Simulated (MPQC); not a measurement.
# Na2 (SMILES [Na][Na]) at UHF/def2-SVP

Aim: a single-point energy of Na2. 

Program for the calculation: MPQC 2.3.1.

2 further runs of the same task are left out: 1 that didn't finish, 1 set aside as unsound or not needed.

**Experimental background.**

The values below are for gas-phase disodium and come from reference works.

The adiabatic ionisation energy from ZEKE spectroscopy is 39477.9 ± 1 cm⁻¹ [1]. First ionisation energies of 4.894 ± 0.003 eV [3] and 472 kJ/mol [2] agree with it within their precision. The ZEKE value connects the lowest vibrational levels of molecule and ion. Because the ion has the softer bond, it lies roughly 20 cm⁻¹ below the difference between the two potential minima. A vertical ionisation energy, computed at the neutral geometry, is a different quantity and comes out higher, since the bond lengthens markedly on ionisation.

The equilibrium bond length is 3.0789 Å from UV spectroscopy [6], and another compilation gives 3.08 Å [4]. An old compilation from 1935 has 3.07 Å, from band spectra [5]. These distances refer to the minimum of the potential curve and can be compared directly with an optimised geometry.

The harmonic stretching constant is given as 159.1 cm⁻¹ [4] and, in a 1950 compilation, as 159.23 cm⁻¹ [8]. Both compare with a computed harmonic frequency, not with the observed fundamental.

The spectroscopic dissociation energy from the ground vibrational level, D₀, is 5943 cm⁻¹ [7]. A calculated well depth should exceed it by the zero-point energy, about 80 cm⁻¹. A value of 0.731 eV [4] is lower than this D₀ by about 0.006 eV. The compiled 75 kJ/mol [2] is doubtful as a benchmark, being higher than even the well depth implied by the spectroscopic value.

The average ground-state polarizability is listed as 30 × 10⁻²⁴ cm³ [9]. This is an old value and too low; the usual one is near 40 × 10⁻²⁴ cm³.

Sources

[1] a printed reference work, on ZEKE spectroscopy and molecular ionization potentials
[2] a printed reference work, on bond dissociation and ionization energies of small molecules
[3] a printed reference work, on ionisation energies of gas-phase atoms and small molecules
[4] a printed reference work, on atomic polarizabilities and spectroscopic constants of diatomic molecules
[5] a printed reference work, on interatomic potentials and constants of diatomic molecules
[6] a printed reference work, on gas-phase molecular structures of inorganic molecules
[7] a printed reference work, on spectroscopic constants of ground-state diatomic molecules
[8] a printed reference work, on vibrational spectra and constants of diatomic molecules
[9] a printed reference work, on average electric dipole polarizabilities of molecules

The runs below aren't set against these values.

## (1) The structure to begin with

Na2 has 2 atoms, charge 0, and is taken as a singlet. SMILES: `[Na][Na]`. The Na1–Na2 distance was set to 2.463 Å, away from the relaxed value.

Bond lengths: Na1–Na2 2.463 Å.

## (2) A single-point energy at UHF/def2-SVP

Contents of mol.in:

```
% Na2
molecule<Molecule>: (
    symmetry = auto
    unit = bohr
    { atoms geometry } = {
        Na [ 0.00000000   0.00000000   0.51725583 ]
        Na [ 0.00000000   0.00000000   5.17184025 ]
    }
)
basis<GaussianBasisSet>: (
    name = "def2-SVP"
    molecule = $:molecule
    basisdir = "."
    puream = yes
)
mpqc: (
    checkpoint = no
    savestate = no
    restart = no
    do_energy = yes
    do_gradient = no
    optimize = no
    mole<UHF>: (
        molecule = $:molecule
        basis = $:basis
        total_charge = 0
        multiplicity = 1
        memory = 1000000000
        print_evals = yes
        print_npa = yes
        maxiter = 100
        guess_wavefunction<UHF>: (
            molecule = $:molecule
            total_charge = 0
            multiplicity = 1
            memory = 1000000000
            value_accuracy = 1e-3
            basis<GaussianBasisSet>: (
                name = "STO-3G"
                molecule = $:molecule
            )
        )
    )
)
```

The basis set def2-SVP is read from a file made from the Basis Set Exchange's data (not shown).

Command:

```console
mpqc -o mol.out mol.in
```

Output:

```text
MPQC: Massively Parallel Quantum Chemistry
                                   Version 2.3.1

  Using IntegralV3 by default for molecular integrals evaluation

  Molecule: setting point group to d2h

      USCF::init: total charge = 0

      Starting from core Hamiltonian guess

      Using symmetric orthogonalization.
      n(basis):             5     0     2     2     0     5     2     2
      Maximum orthogonalization residual = 1.79548
      Minimum orthogonalization residual = 0.321458
      alpha = [ 4 0 1 1 0 3 1 1 ]
      beta  = [ 4 0 1 1 0 3 1 1 ]

  USCF::init: total charge = 0

  Projecting guess wavefunction into the present basis set

      SCF::compute: energy accuracy = 1.0000000e-03

      nuclear repulsion energy =   25.9958761259

      Beginning iterations.  Basis is STO-3G.
      iter     1 energy = -318.3236837482 delta = 4.51198e-01
      iter     2 energy = -319.2468858506 delta = 1.13000e-01
      iter     3 energy = -319.3488277879 delta = 5.48715e-02
      iter     4 energy = -319.3834964426 delta = 3.34840e-02
      iter     5 energy = -319.3924996129 delta = 1.84962e-02
      iter     6 energy = -319.3936509343 delta = 6.50726e-03
      iter     7 energy = -319.3937821582 delta = 2.27472e-03

      <S^2>exact = 0.000000
      <S^2>      = -0.000000

      total scf energy = -319.3937821582

      Projecting the guess density.

        The number of electrons in the guess density = 11
        Using symmetric orthogonalization.
        n(basis):             8     1     3     3     1     8     3     3
        Maximum orthogonalization residual = 3.58711
        Minimum orthogonalization residual = 0.00604957
        The number of electrons in the projected density = 10.8026

      Projecting the guess density.

        The number of electrons in the guess density = 11
        The number of electrons in the projected density = 10.8026

  alpha = [ 4 0 1 1 0 3 1 1 ]
  beta  = [ 4 0 1 1 0 3 1 1 ]

  Molecular formula Na2

  MPQC options:
    matrixkit     = <ReplSCMatrixKit>
    restart       = no
    checkpoint    = no
    savestate     = no
    do_energy     = yes
    do_gradient   = no
    optimize      = no
    write_pdb     = no
    print_mole    = yes
    print_timings = yes

  SCF::compute: energy accuracy = 1.0000000e-06

  nuclear repulsion energy =   25.9958761259

  Beginning iterations.  Basis is def2-SVP.
  iter     1 energy = -323.3910539434 delta = 3.76003e-01
  iter     2 energy = -323.4954658637 delta = 6.46735e-02
  iter     3 energy = -323.5334608580 delta = 5.76303e-02
  iter     4 energy = -323.5561033412 delta = 5.10826e-02
  iter     5 energy = -323.5638429421 delta = 2.58319e-02
  iter     6 energy = -323.5669667799 delta = 1.59242e-02
  iter     7 energy = -323.5677892901 delta = 7.59576e-03
  iter     8 energy = -323.5679948273 delta = 3.61971e-03
  iter     9 energy = -323.5680444603 delta = 1.74521e-03
  iter    10 energy = -323.5680563774 delta = 8.17863e-04
  iter    11 energy = -323.5680563007 delta = 3.77905e-04
  iter    12 energy = -323.5680569637 delta = 1.78384e-04
  iter    13 energy = -323.5680571196 delta = 8.45239e-05
  iter    14 energy = -323.5680571562 delta = 4.03377e-05
  iter    15 energy = -323.5680571644 delta = 1.87534e-05
  iter    16 energy = -323.5680571654 delta = 1.67000e-05
  iter    17 energy = -323.5680571665 delta = 2.80350e-06

  <S^2>exact = 0.000000
  <S^2>      = -0.000000

  total scf energy = -323.5680571665
Value of the MolecularEnergy: -323.5680571665

  Function Parameters:
    value_accuracy    = 8.515299e-07 (1.000000e-06) (computed)
    gradient_accuracy = 0.000000e+00 (1.000000e-06)
    hessian_accuracy  = 0.000000e+00 (1.000000e-04)

  Molecule:
    Molecular formula: Na2
    molecule<Molecule>: (
      symmetry = d2h
      unit = "bohr"
      {  n atoms                        geometry                     }={
         1    Na [    0.0000000000     0.0000000000    -2.3272922100]
         2    Na [    0.0000000000     0.0000000000     2.3272922100]
      }
    )
    Atomic Masses:
       22.98977   22.98977

  Electronic basis:
    GaussianBasisSet:
      nbasis = 30
      nshell = 14
      nprim  = 34
      name = "def2-SVP"
  Natural Population Analysis:
     n   atom    charge     ne(S)     ne(P)     ne(D)
      1   Na    0.000000  4.989677  6.010040  0.000283
      2   Na    0.000000  4.989677  6.010040  0.000283

  SCF Parameters:
    maxiter = 100
    density_reset_frequency = 10
    level_shift = 0.250000

  UnrestrictedSCF Parameters:
    charge = 0
    nalpha = 11
    nbeta = 11
    alpha = [ 4 0 1 1 0 3 1 1 ]
    beta  = [ 4 0 1 1 0 3 1 1 ]

                        CPU Wall
mpqc:                  0.11 0.11
  NAO:                 0.00 0.00
  calc:                0.08 0.08
    vector:            0.08 0.08
      density:         0.00 0.00
      evals:           0.00 0.00
      extrap:          0.01 0.01
      fock:            0.06 0.06
  input:               0.03 0.03
    vector:            0.01 0.01
      density:         0.00 0.00
      evals:           0.00 0.00
      extrap:          0.00 0.00
      fock:            0.01 0.01
```

It took 0.18 s on 1 thread of Arm Neoverse V2, shared host.

## (3) Outcome

At UHF/def2-SVP:

| quantity | value |
| --- | --- |
| total energy | -323.56806 Eh |
